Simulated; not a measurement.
# SiC (6H silicon carbide): the structure under pressure, part 3 of 4

The task, for SiC (6H silicon carbide): follow the structure under pressure.

DFT PBEsol, scalar-relativistic, plane waves, PAW.

## 4. Relaxing cell and atoms: 40 GPa

It takes the final geometry of step 3.

Input file input.yaml:

```yaml
crystal:
  lattice:
    - [3.0007619801, 0.0, 0.0]
    - [-1.50038099, 2.5987361055, 0.0]
    - [0.0, 0.0, 14.7184356762]
  atoms:
    - { symbol: Si, position: [0.0, 0.0, 1.9073e-06] }
    - { symbol: C, position: [0.0, 0.0, 0.125304635] }
    - { symbol: Si, position: [0.3333333333, 0.6666666667, 0.1666552245] }
    - { symbol: C, position: [0.3333333333, 0.6666666667, 0.2916744068] }
    - { symbol: Si, position: [0.6666666667, 0.3333333333, 0.3331703342] }
    - { symbol: C, position: [0.6666666667, 0.3333333333, 0.458193492] }
    - { symbol: Si, position: [0.0, 0.0, 0.5000019073] }
    - { symbol: C, position: [0.0, 0.0, 0.625304635] }
    - { symbol: Si, position: [0.6666666667, 0.3333333333, 0.6666552245] }
    - { symbol: C, position: [0.6666666667, 0.3333333333, 0.7916744068] }
    - { symbol: Si, position: [0.3333333333, 0.6666666667, 0.8331703342] }
    - { symbol: C, position: [0.3333333333, 0.6666666667, 0.958193492] }
scf:
  occupations: { method: fixed }
output:
  forces: true
  stress: true
  eigenvalues: true
hamiltonian:
  xc: pbesol
kpoints:
  mp_grid: { grid: [8, 8, 2] }
basis:
  ecutwfc: 600
relax:
  f_tol: 0.002
  max_steps: 60
  cell: { stress_tol: 0.05, p_target: 40.0 }
```

The run is started by

```bash
$ dft run input.yaml --threads 4 --pin off --max-ram 9216MiB --backend cpu --events-out ev --progress --plain --runs-dir out
```

The program printed:

```text
Warning: RAYON_NUM_THREADS=4 ignored (pool sized by the plan → 4); use --threads N
Engine: dft, x86_64-unknown-linux-gnu
Pseudopotentials: kind: paw
Pseudopotential: Si, paw, valence charge 4, recommended cutoff 420 eV (normal), Si.paw
Pseudopotential: C, paw, valence charge 4, recommended cutoff 420 eV (normal), C.paw
Functional definition: PBEsol
  exchange = pbesol_x
  correlation = pbesol_c
Crystal: 12 atoms, lattice volume = 114.777 Å³
Basis set: ecut = 600 eV, 3737 PW (Γ), exchange–correlation on 48×48×240 points (8 copies of the dense FFT grid, shifted against one another)
Bands: 36, of which v1, the nominal top of the filled ones, is band 24 counted from 1 (23 counted from 0)
Symmetry: 12 space group operations
Space group: P63mc (ITA 186), of the structure as read, at distance tolerance 4.9e-5 Å
k-points: 20 of 128
Non-local potential: Si, projectors of the file, l = 0: 2, l = 1: 2, l = 2: 2
Non-local potential: C, projectors of the file, l = 0: 2, l = 1: 2, l = 2: 1
PAW form: soft (Blöchl's): semilocal exchange-correlation on the pseudo side does not see the compensation charge
PAW frozen core: Si, regenerated for the run's functional, and the local potential with it (the file was generated under x = pbe(κ = 0.804, μ = 0.2195149727645171), c = pbe(β = 0.06672455060314922))
PAW frozen core: C, regenerated for the run's functional, and the local potential with it (the file was generated under x = pbe(κ = 0.804, μ = 0.2195149727645171), c = pbe(β = 0.06672455060314922))
PAW one-centre angular grid: Si, 110 points (default); XC on 64 Gauss nodes
PAW one-centre angular grid: C, 110 points (default); XC on 64 Gauss nodes
Initial density: superposition of atomic densities (neutral atoms: chi_scale 0, normalization atom), corrected by the library's trained network
Initial wavefunctions: pseudopotential atomic-orbital guess
Functional: x = pbesol(κ = 0.804, μ = 0.12345679012345678), c = pbesol(β = 0.046)
SCF iter   1: F=—  HF=-5211.752230 eV  |F-HF|=—  |Δ(HF+E_count)|=         —  Δρ=7.83e-3  dr2=8.13e-2  ethr=1.77e-3  ⟨swp⟩=5.0  Hψ=2976  notcnv=0  defer=196
preconditioner: auto → none  [insulator: Δε(μ)=1.812 eV  Ē_g=12.442 eV  n_scr=10 (ndim 8)  ℏωp=24.0 eV  f_vac=0.000  ε∞_Penn≈4.7]
SCF iter   2: F=—  HF=-5211.727773 eV  |F-HF|=—  |Δ(HF+E_count)|=   2.45e-2  Δρ=2.06e-3  dr2=3.66e-3  ethr=1.69e-4  ⟨swp⟩=2.1  Hψ=1299  notcnv=0  defer=197
SCF iter   3: F=—  HF=-5211.727044 eV  |F-HF|=—  |Δ(HF+E_count)|=   7.28e-4  Δρ=8.11e-4  dr2=7.37e-4  ethr=7.63e-6  ⟨swp⟩=2.2  Hψ=1072  notcnv=0  defer=200
SCF iter   4: F=—  HF=-5211.727092 eV  |F-HF|=—  |Δ(HF+E_count)|=   4.76e-5  Δρ=4.53e-4  dr2=6.66e-4  ethr=1.53e-6  ⟨swp⟩=2.5  Hψ=1064  notcnv=0  defer=200
SCF iter   5: F=—  HF=-5211.726958 eV  |F-HF|=—  |Δ(HF+E_count)|=   1.34e-4  Δρ=1.01e-4  dr2=6.04e-6  ethr=1.39e-6  ⟨swp⟩=2.0  Hψ=847  notcnv=0  defer=194
SCF iter   6: F=—  HF=-5211.726980 eV  |F-HF|=—  |Δ(HF+E_count)|=   2.29e-5  Δρ=1.87e-5  dr2=1.38e-6  ethr=1.26e-8  ⟨swp⟩=2.1  Hψ=975  notcnv=0  defer=145
SCF iter   7: F=—  HF=-5211.726980 eV  |F-HF|=—  |Δ(HF+E_count)|=   2.30e-7  Δρ=9.04e-6  dr2=1.58e-7  ethr=2.88e-9  ⟨swp⟩=2.0  Hψ=907  notcnv=0  defer=145
SCF iter   8: F=-5211.726980 eV  HF=-5211.726980 eV  |F-HF|=3.76e-10  |Δ(HF+E_count)|=   3.23e-8  Δρ=4.15e-6  dr2=8.92e-9  ethr=2.08e-10  ⟨swp⟩=14.1  Hψ=4263  notcnv=0
SCF 1 converged in 8 iterations: F = -5211.726980 eV  dr2 = 8.92e-9
relax step   1: F+E_penalty+E_count = -5211.72698011 eV  Δ(F+E_penalty+E_count) = +0.000e0 eV  max|allowed force component| = 1.019e-3 eV/Å  Δτ_max = 0.0000 Å  P = +19.967 GPa  Ω = 114.777 Å³  (8 SCF iters, dr2 threshold 1.00e-7 eV, accepted)
Crystal: 12 atoms, lattice volume = 110.324 Å³
Basis set: ecut = 600 eV, 3641 PW (Γ), exchange–correlation on 48×48×240 points (8 copies of the dense FFT grid, shifted against one another)
Initial density: handed on by an earlier stage of this run
Initial wavefunctions: those handed on with the density
iter 1 solved again at ethr=3.25e-4 eV; its pass at ethr=3.10e-3 eV (dr2=1.56e-1 eV) is discarded
SCF iter   1: F=—  HF=-5211.055914 eV  |F-HF|=—  |Δ(HF+E_count)|=         —  Δρ=1.11e-2  dr2=1.57e-1  ethr=3.25e-4  ⟨swp⟩=1.0  Hψ=2644  notcnv=0  defer=173
preconditioner: auto → none  [insulator: Δε(μ)=2.012 eV  Ē_g=12.811 eV  n_scr=10 (ndim 8)  ℏωp=24.5 eV  f_vac=0.000  ε∞_Penn≈4.7]
SCF iter   2: F=—  HF=-5211.004715 eV  |F-HF|=—  |Δ(HF+E_count)|=   5.12e-2  Δρ=2.25e-3  dr2=4.12e-3  ethr=3.25e-4  ⟨swp⟩=2.0  Hψ=1091  notcnv=0  defer=200
SCF iter   3: F=—  HF=-5211.003290 eV  |F-HF|=—  |Δ(HF+E_count)|=   1.42e-3  Δρ=7.10e-4  dr2=4.52e-4  ethr=8.59e-6  ⟨swp⟩=2.0  Hψ=1020  notcnv=0  defer=200
SCF iter   4: F=—  HF=-5211.003223 eV  |F-HF|=—  |Δ(HF+E_count)|=   6.69e-5  Δρ=1.70e-4  dr2=1.22e-4  ethr=9.41e-7  ⟨swp⟩=2.5  Hψ=993  notcnv=0  defer=177
SCF iter   5: F=—  HF=-5211.003196 eV  |F-HF|=—  |Δ(HF+E_count)|=   2.65e-5  Δρ=6.66e-5  dr2=3.26e-6  ethr=2.54e-7  ⟨swp⟩=2.0  Hψ=872  notcnv=0  defer=169
SCF iter   6: F=-5211.003197 eV  HF=-5211.003197 eV  |F-HF|=1.46e-8  |Δ(HF+E_count)|=   6.50e-7  Δρ=8.28e-6  dr2=3.78e-8  ethr=2.50e-9  ⟨swp⟩=13.9  Hψ=4805  notcnv=0
SCF 2 converged in 6 iterations: F = -5211.003197 eV  dr2 = 3.78e-8
relax step   2: F+E_penalty+E_count = -5211.00319716 eV  Δ(F+E_penalty+E_count) = +7.238e-1 eV  max|allowed force component| = 9.688e-3 eV/Å  Δτ_max = 0.0002 Å  P = +32.527 GPa  Ω = 110.324 Å³  energy of the carried Pulay correction = +6.089e-4 eV  (6 SCF iters, dr2 threshold 1.20e-6 eV, accepted)
Crystal: 12 atoms, lattice volume = 107.835 Å³
Basis set: ecut = 600 eV, 3591 PW (Γ), exchange–correlation on 48×48×240 points (8 copies of the dense FFT grid, shifted against one another)
iter 1 solved again at ethr=1.13e-4 eV; its pass at ethr=3.10e-3 eV (dr2=5.41e-2 eV) is discarded
SCF iter   1: F=—  HF=-5210.455157 eV  |F-HF|=—  |Δ(HF+E_count)|=         —  Δρ=6.65e-3  dr2=5.46e-2  ethr=1.13e-4  ⟨swp⟩=1.0  Hψ=2633  notcnv=0  defer=195
preconditioner: auto → none  [insulator: Δε(μ)=1.955 eV  Ē_g=12.953 eV  n_scr=10 (ndim 8)  ℏωp=24.8 eV  f_vac=0.000  ε∞_Penn≈4.7]
SCF iter   2: F=—  HF=-5210.437189 eV  |F-HF|=—  |Δ(HF+E_count)|=   1.80e-2  Δρ=1.28e-3  dr2=1.28e-3  ethr=1.13e-4  ⟨swp⟩=2.0  Hψ=1093  notcnv=0  defer=200
SCF iter   3: F=—  HF=-5210.436743 eV  |F-HF|=—  |Δ(HF+E_count)|=   4.46e-4  Δρ=4.17e-4  dr2=1.52e-4  ethr=2.66e-6  ⟨swp⟩=2.0  Hψ=961  notcnv=0  defer=200
SCF iter   4: F=—  HF=-5210.436763 eV  |F-HF|=—  |Δ(HF+E_count)|=   2.00e-5  Δρ=1.39e-4  dr2=9.13e-5  ethr=3.16e-7  ⟨swp⟩=2.5  Hψ=989  notcnv=0  defer=147
SCF iter   5: F=-5210.436742 eV  HF=-5210.436742 eV  |F-HF|=1.96e-7  |Δ(HF+E_count)|=   2.07e-5  Δρ=4.21e-5  dr2=9.37e-7  ethr=2.50e-9  ⟨swp⟩=12.8  Hψ=5294  notcnv=0
SCF 3 converged in 5 iterations: F = -5210.436742 eV  dr2 = 9.37e-7
relax step   3: F+E_penalty+E_count = -5210.43674228 eV  Δ(F+E_penalty+E_count) = +5.665e-1 eV  max|allowed force component| = 4.948e-3 eV/Å  Δτ_max = 0.0004 Å  P = +40.581 GPa  Ω = 107.835 Å³  energy of the carried Pulay correction = +9.675e-4 eV  (5 SCF iters, dr2 threshold 1.20e-6 eV, accepted)
Crystal: 12 atoms, lattice volume = 108.011 Å³
iter 1 solved again at ethr=6.13e-7 eV; its pass at ethr=3.10e-3 eV (dr2=2.94e-4 eV) is discarded
SCF iter   1: F=—  HF=-5210.480992 eV  |F-HF|=—  |Δ(HF+E_count)|=         —  Δρ=4.85e-4  dr2=2.83e-4  ethr=6.13e-7  ⟨swp⟩=1.1  Hψ=2241  notcnv=0  defer=147
preconditioner: auto → none  [insulator: Δε(μ)=1.878 eV  Ē_g=12.899 eV  n_scr=10 (ndim 8)  ℏωp=24.8 eV  f_vac=0.000  ε∞_Penn≈4.7]
SCF iter   2: F=—  HF=-5210.480924 eV  |F-HF|=—  |Δ(HF+E_count)|=   6.85e-5  Δρ=8.57e-5  dr2=5.98e-6  ethr=5.89e-7  ⟨swp⟩=2.0  Hψ=1053  notcnv=0  defer=148
SCF iter   3: F=-5210.480921 eV  HF=-5210.480922 eV  |F-HF|=3.87e-7  |Δ(HF+E_count)|=   2.27e-6  Δρ=2.69e-5  dr2=6.35e-7  ethr=1.92e-9  ⟨swp⟩=10.4  Hψ=4294  notcnv=0
SCF 4 converged in 3 iterations: F = -5210.480921 eV  dr2 = 6.35e-7
relax step   4: F+E_penalty+E_count = -5210.48092113 eV  Δ(F+E_penalty+E_count) = -4.418e-2 eV  max|allowed force component| = 1.981e-3 eV/Å  Δτ_max = 0.0001 Å  P = +39.986 GPa  Ω = 108.011 Å³  energy of the carried Pulay correction = +9.417e-4 eV  (3 SCF iters, dr2 threshold 9.23e-7 eV, accepted)
Initial wavefunctions: pseudopotential atomic-orbital guess (no wavefunctions were taken with the density)
iter 1 solved again at ethr=7.64e-8 eV; its pass at ethr=3.10e-3 eV (dr2=3.67e-5 eV) is discarded
SCF iter   1: F=—  HF=-5210.479883 eV  |F-HF|=—  |Δ(HF+E_count)|=         —  Δρ=7.28e-5  dr2=1.05e-6  ethr=7.64e-8  ⟨swp⟩=3.7  Hψ=4872  notcnv=0  defer=200
preconditioner: auto → none  [insulator: Δε(μ)=1.883 eV  Ē_g=12.937 eV  n_scr=10 (ndim 8)  ℏωp=24.8 eV  f_vac=0.000  ε∞_Penn≈4.7]
SCF iter   2: F=—  HF=-5210.479926 eV  |F-HF|=—  |Δ(HF+E_count)|=   4.31e-5  Δρ=3.59e-5  dr2=2.24e-7  ethr=2.18e-9  ⟨swp⟩=2.8  Hψ=1036  notcnv=0  defer=192
SCF iter   3: F=—  HF=-5210.479926 eV  |F-HF|=—  |Δ(HF+E_count)|=   3.56e-7  Δρ=8.04e-6  dr2=2.85e-7  ethr=4.66e-10  ⟨swp⟩=2.2  Hψ=1050  notcnv=0  defer=192
SCF iter   4: F=—  HF=-5210.479926 eV  |F-HF|=—  |Δ(HF+E_count)|=   6.41e-8  Δρ=2.79e-6  dr2=1.28e-9  ethr=4.66e-10  ⟨swp⟩=2.0  Hψ=864  notcnv=0  defer=192
SCF iter   5: F=—  HF=-5210.479926 eV  |F-HF|=—  |Δ(HF+E_count)|=   2.22e-9  Δρ=6.00e-7  dr2=1.99e-10  ethr=2.67e-12  ⟨swp⟩=2.0  Hψ=1052  notcnv=0  defer=191
SCF iter   6: F=-5210.479926 eV  HF=-5210.479926 eV  |F-HF|=7.28e-12  |Δ(HF+E_count)|=  1.55e-11  Δρ=1.51e-7  dr2=1.55e-11  ethr=1.00e-12  ⟨swp⟩=14.3  Hψ=4480  notcnv=0
SCF 5 converged in 6 iterations: F = -5210.479926 eV  dr2 = 1.55e-11
relax step   5: F+E_penalty+E_count = -5210.47992630 eV  Δ(F+E_penalty+E_count) = +9.948e-4 eV  max|allowed force component| = 1.986e-3 eV/Å  Δτ_max = 0.0000 Å  P = +39.987 GPa  Ω = 108.011 Å³  stress off target by 1.58e-2 GPa  SCF on the basis re-selected at this cell (its energy is not comparable with the rows above)  (6 SCF iters)
basis re-selected at this cell: Δ(F+E_penalty+E_count) = +9.948e-4 eV, ΔP = +0.001 GPa vs the last step (what re-selecting the basis moved, of the pressure what is left beyond the Pulay correction that the steps carried, after the strain that the cell walked since its last selection, with what the two solves' SCF thresholds leave and, on support functions, any second-order correction that the steps lacked; it is no measure of the basis error at this ecutwfc). This SCF's stress stands 1.58e-2 GPa from its target on what of the cell is left free (relax.cell.stress_tol is 5.00e-2 GPa) and its largest allowed force component is 1.99e-3 eV/Å (relax.f_tol is 2.00e-3 eV/Å): within both
SCF converged after 6 iterations
Free energy (F): -5210.479926 eV
Harris-Foulkes:  -5210.479926 eV  (|F-HF|=7.28e-12)
Internal energy: -5210.479926 eV  (E = F + TS)
E sigma→0 (E₀):  -5210.479926 eV
Fermi energy:    11.311129 eV
--- Per-component energies (eV) ---
  E_band       = 238.941513
  E_kinetic    = 859.800999
  E_local      = -574.717105  (includes V_loc(G=0)·N_el)
  E_nonlocal   = 324.959554
  E_hartree    = 182.328209
  E_xc         = -643.738367
  E_vxc        = -675.317073  (∫ρ·V_xc dr)
  E_paw        = -3570.401339  (= ΣΔE_a)
  E_vpaw       = -60.441335  (= ΣTr[D̂ρ^β])
  E_aug_tail   = 0.000019  (compensation charges beyond the density's cutoff)
  E_ewald      = -1789.027863
  E_core_change = 0.315967  (= ΣΔE_core)
  E_smearing   = -0.000000  (= −TS)
  E_closure    = 0.000000  (closes the sum)
  Σ components = -5210.479926   (vs F -5210.479926, Δ=0.00e0)
--- Forces (eV/Å), atoms counted from 1 ---
  atom   1  Si     0.00000000     0.00000000    -0.00139839
  atom   2  C      0.00000000     0.00000000     0.00174270
  atom   3  Si    -0.00000000     0.00000000    -0.00198536
  atom   4  C      0.00000000     0.00000000     0.00180280
  atom   5  Si    -0.00000000     0.00000000    -0.00141544
  atom   6  C      0.00000000     0.00000000     0.00125491
  atom   7  Si    -0.00000000    -0.00000000    -0.00139839
  atom   8  C     -0.00000000     0.00000000     0.00174270
  atom   9  Si     0.00000000    -0.00000000    -0.00198536
  atom  10  C     -0.00000000     0.00000000     0.00180280
  atom  11  Si     0.00000000    -0.00000000    -0.00141544
  atom  12  C      0.00000000    -0.00000000     0.00125491
  max |Σ_I F_I| component: 2.42e-6 eV/Å
--- Stress (GPa, compression-positive) ---
       39.984174      -0.000000      -0.000000
       -0.000000      39.984174      -0.000000
       -0.000000      -0.000000      39.991682
  P = ⅓ Tr σ = 39.9867 GPa (399.867 kbar)
--- Band table (eV; the first three rows and the last of 20) ---
  k-point 0: bands = ["-5.3053", "-4.7230", "-4.6787", "-2.9837", "-2.9545", "-1.1451", "1.8479", "4.5853", "4.6258", "8.7684", "8.7991", "10.1201", "10.1201", "10.3081", "10.3081", "10.4380", "10.4380", "10.9154", "10.9154", "11.0018", "11.0018", "11.2800", "11.3111", "11.3111", "17.6691", "17.8135", "18.2862", "18.7597", "18.9000", "18.9000", "19.1231", "19.1393", "19.1959", "19.1959", "19.5522", "19.5522"]
  k-point 1: bands = ["-5.1535", "-5.1535", "-3.9611", "-3.9611", "-1.8388", "-1.8388", "2.7793", "2.7793", "6.6916", "6.6916", "10.1811", "10.1811", "10.1811", "10.1811", "10.5314", "10.5314", "10.6534", "10.6534", "10.6534", "10.6534", "11.2128", "11.2128", "11.2128", "11.2128", "17.7282", "17.7282", "18.4916", "18.4916", "19.0027", "19.0027", "19.0027", "19.0027", "19.3039", "19.3039", "19.6446", "19.6446"]
  k-point 2: bands = ["-5.0025", "-4.4243", "-4.3790", "-2.6990", "-2.6691", "-0.8926", "2.1373", "4.7906", "4.8332", "8.5244", "8.6302", "8.6754", "9.1059", "9.1801", "9.5707", "9.8752", "9.9522", "9.9627", "10.0407", "10.4162", "10.6913", "10.7434", "11.1080", "11.2074", "17.0748", "17.5141", "17.6094", "18.2858", "18.7291", "19.0137", "19.2344", "19.5711", "19.6490", "19.6747", "19.6966", "19.8517"]
  k-point 19: bands = ["-0.4980", "-0.4980", "-0.0987", "-0.0987", "0.3458", "0.3458", "2.9418", "2.9418", "3.6965", "3.6965", "4.0955", "4.0955", "5.1221", "5.1221", "5.5912", "5.5912", "6.6445", "6.6445", "7.6908", "7.6908", "8.3997", "8.3997", "9.1780", "9.1780", "14.9141", "14.9141", "15.7197", "15.7197", "17.5608", "17.5608", "18.8438", "18.8438", "20.2471", "20.2471", "21.1062", "21.1062"]
--- Relaxed structure (4 steps of the walk, 4 accepted, 1 SCFs on fresh bases) ---
  F+E_penalty+E_count = -5210.47992630 eV   max|allowed force component| = 1.986e-3 eV/Å   (the final SCF, on the basis selected at the relaxed cell)
  cell:  # Å, volume = 108.0106 Å³
    - [2.940890058987688, -2.8291571145698577e-11, -1.2686557259607124e-17]
    - [-1.4704450294693427, 2.5468855008346, 6.279009078688583e-18]
    - [-6.222628726151764e-17, -3.6400281293303083e-19, 14.420431912729578]
  atoms:
    - { symbol: Si, position: [1.6530189508675808e-20, 1.807664449574364e-31, 2.7926306374459348e-5] }
    - { symbol: C, position: [7.564110947801765e-22, 6.295383505715777e-33, 0.1253058256133978] }
    - { symbol: Si, position: [0.33333333333333326, 0.6666666666666666, 0.16662568846268577] }
    - { symbol: C, position: [0.33333333333333326, 0.6666666666666666, 0.2916706552186099] }
    - { symbol: Si, position: [0.6666666666666666, 0.3333333333333333, 0.3331589886501792] }
    - { symbol: C, position: [0.6666666666666666, 0.3333333333333333, 0.45821091554875315] }
    - { symbol: Si, position: [1.653018950868452e-20, 1.8555131307955775e-31, 0.5000279263063746] }
    - { symbol: C, position: [7.5641109480251725e-22, 9.075944862924849e-33, 0.6253058256133978] }
    - { symbol: Si, position: [0.6666666666666666, 0.3333333333333333, 0.6666256884626859] }
    - { symbol: C, position: [0.6666666666666666, 0.3333333333333333, 0.79167065521861] }
    - { symbol: Si, position: [0.33333333333333326, 0.6666666666666666, 0.8331589886501792] }
    - { symbol: C, position: [0.33333333333333326, 0.6666666666666666, 0.9582109155487533] }
```

It took 11 s on 4 threads of Intel Xeon Platinum 8488C (Sapphire Rapids), shared host; peak memory 0.59 GiB.

Step by step:

| step | energy from step 1 (eV/cell) | largest force component (eV/Å) | pressure (GPa) | volume (Å³) |
| --- | --- | --- | --- | --- |
| 1 | 0.0000 | 0.0010 | 19.97 | 114.78 |
| 2 | 0.7238 | 0.0097 | 32.53 | 110.32 |
| 3 | 1.2902 | 0.0049 | 40.58 | 107.83 |
| 4 | 1.2461 | 0.0020 | 39.99 | 108.01 |
| 5 | 1.2471 | 0.0020 | 39.99 | 108.01 |

Step 1 is the start. Step 5 repeats the geometry before it on a plane-wave basis chosen anew for that cell, so its energy need not be comparable with the rows above.

«Before» is this run's own start.

|  | before | after | change |
| --- | --- | --- | --- |
| a (Å) | 3.001 | 2.941 | -2.0 % |
| b (Å) | 3.001 | 2.941 | -2.0 % |
| c (Å) | 14.718 | 14.420 | -2.0 % |
| volume (Å³/atom) | 9.56 | 9.00 | -5.9 % |
| shortest distance (Å) | 1.836 | 1.799 | -2.0 % |
| space group (0.01 Å) | P6_3mc | P6_3mc | same |

The run keeps the 12 symmetry operations of the start, so it could not have lowered the symmetry.

(Continued in part 4 of 4.)
